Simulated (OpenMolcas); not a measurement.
**PH (SMILES [PH]), step by step**

Aim: the energy (UHF/pcseg-0), then a single-point energy (CASSCF(4,4)/pcseg-0), then the energy (CASPT2(4,4)/pcseg-0), then the energy (SC-NEVPT2(4,4)/pcseg-0), then the energy (MRCI(4,4)/pcseg-0) of PH. 

The results are computed with OpenMolcas 26.06.

**What is known from experiment.**

The values here are for the free PH radical in the gas phase and its deuterated form PD, all taken from reference works. For the X ³Σ⁻ ground state, an equilibrium P–H bond length of 1.422 Å is tabulated [2]. Rotational analysis of the emission bands of ³¹P²H gives r₀ = 1.429 Å in the same state and 1.461 Å in the excited A ³Π state [3], so the bond lengthens by 0.032 Å on excitation. The r₀ values are effective lengths for the lowest vibrational level and include zero-point motion, which makes them longer than the equilibrium length by roughly 0.01 Å.

The rotational constants B₀, from the electronic emission spectrum, are 8.412 cm⁻¹ (X ³Σ⁻) and 8.025 cm⁻¹ (A ³Π) for ³¹P¹H, and 4.363 and 4.175 cm⁻¹ for the same two states of ³¹P²H [3]. Deuteration nearly halves B₀ because it almost doubles the reduced mass, while the drop from X to A in both isotopologues reflects the longer bond of the excited state. These constants also refer to the lowest vibrational level, and so lie slightly below the equilibrium constants.

The harmonic frequency ωₑ of the ground state is tabulated as 2380 cm⁻¹ [2], but this is an old value, and later measurements give about 2365 cm⁻¹. The electron affinity of the neutral radical is 1.03 eV [1].

Sources

[1] a printed reference work, on molecular dipole moments, polarizabilities and electron affinities
[2] a printed reference work, on ab initio calculations of small molecule properties
[3] a printed reference work, on spectroscopic constants of diatomic molecules

The runs below aren't set against these values.

## 1. Starting point

The species is PH (2 atoms), meant as a triplet with charge 0. SMILES: `[PH]`. The P1–H2 distance was set to 2.500 Å, away from the relaxed value.

## 2. A single-point energy at UHF/pcseg-0 (run 1)

Input file coord.xyz:

```xyz
2

P      0.000000     0.000000    -1.085820
H      0.000000     0.000000     1.413680
```

Input file step1.inp:

```
* HP Hartree-Fock
>>> EXPORT MOLCAS_PRINT=2
&GATEWAY
BasLib
$CurrDir
Coord
coord.xyz
Basis
pcseg-0
Group
NoSym
&SEWARD
&SCF
UHF
Spin
3
Scramble
0.25
PrOrbitals
1 1
```

The basis set pcseg-0 is read from a file made from the Basis Set Exchange's data (not shown).

Command:

```bash
export MOLCAS_MEM=1860
pymolcas step1.inp > step1.log
```

What it wrote:

```text
--- Start Module: gateway ---
[...]
--- Stop Module: gateway /rc=_RC_ALL_IS_WELL_ ---
--- Start Module: seward ---
[...]
      Basis functions           15
--- Stop Module: seward /rc=_RC_ALL_IS_WELL_ ---
[...]
--- Start Module: scf ---
[...]
       Convergence after  29 Iterations
[...]
::    Total SCF energy                               -340.7540498071
[...]
      Total spin, S                                     1.2346370343
[...]
      Total electronic charge=   16.000000
      Total            charge=   -0.000000
[...]
      Dipole Moment (debye):
      Origin of the operator (angstrom)=    0.0000    0.0000   -1.0071
                   X= -5.2140E-06               Y=  3.5935E-05               Z= -4.7849E-01           Total=  4.7849E-01
      Quadrupole Moment (debye*angstrom):
[...]
--- Stop Module: scf /rc=_RC_ALL_IS_WELL_ ---
[...]
```

It took 2.8 s on 1 thread of Intel Xeon Platinum 8259CL at 2.50GHz (Skylake/Cascade Lake), shared host; peak memory 0.37 GiB.

## 3. The energy at CASSCF(4,4)/pcseg-0 (run 2)

coord.xyz is that of step 2.

Input file step2.input:

```
&gateway
 baslib = $CurrDir
 coord = coord.xyz
 basis = pcseg-0
 group = NoSym

&seward

&rasscf
 fileorb = $CurrDir/step1.UnaOrb
 spin = 3
 nactel = 4 0 0
 inactive = 6
 ras2 = 4
 orblisting = Nothing
```

The basis set pcseg-0 is read from a file made from the Basis Set Exchange's data (not shown).

Command:

```bash
export MOLCAS_MEM=1860
pymolcas step2.input > step2.log
```

What it wrote:

```text
--- Start Module: gateway ---
[...]
--- Stop Module: gateway /rc=_RC_ALL_IS_WELL_ ---
--- Start Module: seward ---
[...]
      Basis functions           15
--- Stop Module: seward /rc=_RC_ALL_IS_WELL_ ---
--- Start Module: rasscf ---
[...]
      Number of active orbitals                  4
[...]
      Spin quantum number                      1.0
[...]
      Active orbitals                            4
[...]
      Number of CSFs                            15
[...]
      Number of root(s) required                 1
[...]
      Convergence after  8 iterations
[...]
      printout of CI-coefficients larger than  0.05 for root  1
      energy=    -340.804170
      conf/sym  1111     Coeff  Weight
             1  2uu0  -0.85606 0.73285
             6  uduu  -0.24152 0.05833
             9  uudu   0.13944 0.01944
            10  uuud   0.19720 0.03889
            15  0uu2   0.38793 0.15049
      Natural orbitals and occupation numbers for root  1
      sym 1:   1.582355   1.000000   1.000000   0.417645
      ************************************************************************************************************************
      *                                                    Final results                                                     *
[...]
::    RASSCF root number  1 Total energy:   -340.80416991
[...]
      Total electronic charge=   16.000000
      Total            charge=   -0.000000
[...]
      Dipole Moment (debye):
      Origin of the operator (angstrom)=    0.0000    0.0000   -1.0071
                   X= -8.7719E-09               Y=  5.7522E-08               Z= -3.0091E-01           Total=  3.0091E-01
      Quadrupole Moment (debye*angstrom):
[...]
--- Stop Module: rasscf /rc=_RC_ALL_IS_WELL_ ---
[...]
```

Run time: 2.3 s. Hardware: 1 thread of Intel Xeon Platinum 8259CL at 2.50GHz (Skylake/Cascade Lake), shared host; peak memory 0.37 GiB.

## 4. A single-point energy at CASPT2(4,4)/pcseg-0 (run 3)

coord.xyz is that of step 3.

Input file step3.input:

```
&GATEWAY
 BasLib
 $CurrDir
 Coord
 coord.xyz
 Basis
 pcseg-0
 Group
 NoSym

&SEWARD

&RASSCF
 FileOrb
 $CurrDir/step2.RasOrb
 Spin
 3
 Nactel
 4 0 0
 Inactive
 6
 Ras2
 4
 OrbListing
 Nothing

&CASPT2
 Imaginary
 0.1
 Frozen
 5
```

The basis set pcseg-0 is read from a file made from the Basis Set Exchange's data (not shown).

Command:

```bash
export MOLCAS_MEM=1860
pymolcas step3.input > step3.log
```

What it wrote:

```text
--- Start Module: gateway ---
[...]
--- Stop Module: gateway /rc=_RC_ALL_IS_WELL_ ---
[...]
      Basis functions           15
[...]
--- Start Module: rasscf ---
[...]
      Number of active orbitals                  4
[...]
      Spin quantum number                      1.0
[...]
      Active orbitals                            4
[...]
      Number of CSFs                            15
[...]
      Number of root(s) required                 1
[...]
      Convergence after  4 iterations
[...]
      printout of CI-coefficients larger than  0.05 for root  1
      energy=    -340.804170
      conf/sym  1111     Coeff  Weight
             1  2uu0  -0.85606 0.73285
             6  uduu  -0.24152 0.05833
             9  uudu   0.13944 0.01944
            10  uuud   0.19720 0.03889
            15  0uu2   0.38793 0.15049
      Natural orbitals and occupation numbers for root  1
      sym 1:   1.582355   1.000000   1.000000   0.417645
      ************************************************************************************************************************
      *                                                    Final results                                                     *
[...]
::    RASSCF root number  1 Total energy:   -340.80416991
[...]
      Total electronic charge=   16.000000
      Total            charge=   -0.000000
[...]
      Dipole Moment (debye):
      Origin of the operator (angstrom)=    0.0000    0.0000   -1.0071
                   X= -3.9747E-09               Y=  2.6026E-08               Z= -3.0091E-01           Total=  3.0091E-01
      Quadrupole Moment (debye*angstrom):
[...]
--- Stop Module: rasscf /rc=_RC_ALL_IS_WELL_ ---
[...]
      E2 (Variational):          -0.0149901168
      Total energy:            -340.8191600255
[...]
      Reference weight:           0.99298
[...]
::    CASPT2 Root  1     Total energy:   -340.81916003
[...]
```

Wall time 2.2 s (1 thread of Intel Xeon Platinum 8259CL at 2.50GHz (Skylake/Cascade Lake), shared host); peak memory 0.37 GiB.

## 5. A single-point energy at SC-NEVPT2(4,4)/pcseg-0 (run 4)

coord.xyz is that of step 4.

Input file step4.inp:

```
* HP NEVPT2
>>> EXPORT MOLCAS_PRINT=2
&GATEWAY
BASLIB
$CurrDir
COORD
coord.xyz
BASIS
pcseg-0
GROUP
NoSym
&SEWARD
&RASSCF
FILEORB
$CurrDir/step2.RasOrb
SPIN
3
NACTEL
4 0 0
INACTIVE
6
RAS2
4
ORBLISTING
Nothing
&CASPT2
SC-NEVPT2
FROZEN
5
```

The basis set pcseg-0 is read from a file made from the Basis Set Exchange's data (not shown).

Command:

```bash
export MOLCAS_MEM=1860
pymolcas step4.inp > step4.log
```

What it wrote:

```text
--- Start Module: gateway ---
[...]
--- Stop Module: gateway /rc=_RC_ALL_IS_WELL_ ---
[...]
      Basis functions           15
[...]
--- Start Module: rasscf ---
[...]
      Number of active orbitals                  4
[...]
      Spin quantum number                      1.0
[...]
      Active orbitals                            4
[...]
      Number of CSFs                            15
[...]
      Number of root(s) required                 1
[...]
      Convergence after  4 iterations
[...]
      printout of CI-coefficients larger than  0.05 for root  1
      energy=    -340.804170
      conf/sym  1111     Coeff  Weight
             1  2uu0  -0.85606 0.73285
             6  uduu  -0.24152 0.05833
             9  uudu   0.13944 0.01944
            10  uuud   0.19720 0.03889
            15  0uu2   0.38793 0.15049
      Natural orbitals and occupation numbers for root  1
      sym 1:   1.582355   1.000000   1.000000   0.417645
      ************************************************************************************************************************
      *                                                    Final results                                                     *
[...]
::    RASSCF root number  1 Total energy:   -340.80416991
[...]
      Total electronic charge=   16.000000
      Total            charge=   -0.000000
[...]
      Dipole Moment (debye):
      Origin of the operator (angstrom)=    0.0000    0.0000   -1.0071
                   X= -3.9747E-09               Y=  2.6026E-08               Z= -3.0091E-01           Total=  3.0091E-01
      Quadrupole Moment (debye*angstrom):
[...]
      E2 (Variational):          -0.0138982111
[...]
      E2 (Variational):          -0.0138883492
      Total energy:            -340.8180582579
[...]
      Reference weight:           0.99405
[...]
::    SC-NEVPT2 Root  1     Total energy:   -340.81805826
[...]
```

Run time: 2.3 s. Hardware: 1 thread of Intel Xeon Platinum 8259CL at 2.50GHz (Skylake/Cascade Lake), shared host; peak memory 0.37 GiB.

## 6. A single-point energy at MRCI(4,4)/pcseg-0 (run 5)

coord.xyz is that of step 5.

Input file step5.input:

```
&GATEWAY
 BasLib=$CurrDir
 Coord=coord.xyz
 Basis=pcseg-0
 Group=NoSym

&SEWARD

&RASSCF
 FileOrb=$CurrDir/step2.RasOrb
 Spin=3
 Nactel=4 0 0
 Inactive=6
 Ras2=4
 OrbListing=Nothing

&MOTRA
 LumOrb
 Frozen=5

&GUGA
 Electrons=6
 Spin=3
 Inactive=1
 Active=4
 CIAll=1

&MRCI
 SDCI
```

The basis set pcseg-0 is read from a file made from the Basis Set Exchange's data (not shown).

Command:

```bash
export MOLCAS_MEM=1860
pymolcas step5.input > step5.log
```

What it wrote:

```text
[...]
      Basis functions           15
[...]
      Number of active orbitals                  4
[...]
      Spin quantum number                      1.0
[...]
      Active orbitals                            4
[...]
      Number of CSFs                            15
[...]
      Number of root(s) required                 1
[...]
      Convergence after  4 iterations
[...]
      printout of CI-coefficients larger than  0.05 for root  1
      energy=    -340.804170
      conf/sym  1111     Coeff  Weight
             1  2uu0  -0.85606 0.73285
             6  uduu  -0.24152 0.05833
             9  uudu   0.13944 0.01944
            10  uuud   0.19720 0.03889
            15  0uu2   0.38793 0.15049
      Natural orbitals and occupation numbers for root  1
      sym 1:   1.582355   1.000000   1.000000   0.417645
      ************************************************************************************************************************
      *                                                    Final results                                                     *
[...]
::    RASSCF root number  1 Total energy:   -340.80416991
[...]
      Dipole Moment (debye):
      Origin of the operator (angstrom)=    0.0000    0.0000   -1.0071
                   X= -3.9747E-09               Y=  2.6026E-08               Z= -3.0091E-01           Total=  3.0091E-01
      Quadrupole Moment (debye*angstrom):
[...]
       (But an ACPF correction will be computed)
       USE THE DEFAULT ACPF G-VALUE GFAC=  0.33333333333333331
[...]
                      CI ENERGY:  -340.82327083
[...]
                ACPF CORRECTION:    -0.00014826
[...]
      Total electronic charge=   16.000000
      Total            charge=   -0.000000
[...]
     ACPF CORRECTION:     -0.00014826
[...]
  CI State   1     Total energy:   -340.82327083     QDav:     -0.00022325     QACPF:     -0.00014826
[...]
```

It took 2.4 s on 1 thread of Intel Xeon Platinum 8259CL at 2.50GHz (Skylake/Cascade Lake), shared host; peak memory 0.37 GiB.

## 7. Outcome

| quantity | value |
| --- | --- |
| run 1, UHF/pcseg-0: total energy | -340.75405 Eh |
| run 1, UHF/pcseg-0: dipole moment | 0.48 D |
| run 1, UHF/pcseg-0: HOMO energy (highest over α and β) | -9.47 eV |
| run 1, UHF/pcseg-0: LUMO energy (lowest over α and β) | 0.84 eV |
| run 1, UHF/pcseg-0: ⟨S²⟩ | 2.759 |
| run 2, CASSCF(4,4)/pcseg-0: total energy | -340.80417 Eh |
| run 2, CASSCF(4,4)/pcseg-0: dipole moment (CASSCF density) | 0.30 D |
| run 3, CASPT2(4,4)/pcseg-0: total energy | -340.81916 Eh |
| run 3, CASPT2(4,4)/pcseg-0: dipole moment (CASSCF density) | 0.30 D |
| run 4, SC-NEVPT2(4,4)/pcseg-0: total energy | -340.81806 Eh |
| run 4, SC-NEVPT2(4,4)/pcseg-0: dipole moment (CASSCF density) | 0.30 D |
| run 5, MRCI(4,4)/pcseg-0: total energy | -340.82327 Eh |
| run 5, MRCI(4,4)/pcseg-0: dipole moment (CASSCF density) | 0.30 D |

⟨S²⟩ (run 1, UHF/pcseg-0) is 2.76 where a pure triplet has 2.00: the reference is spin-contaminated. The run (run 1, UHF/pcseg-0) may have ended on a state above the lowest.
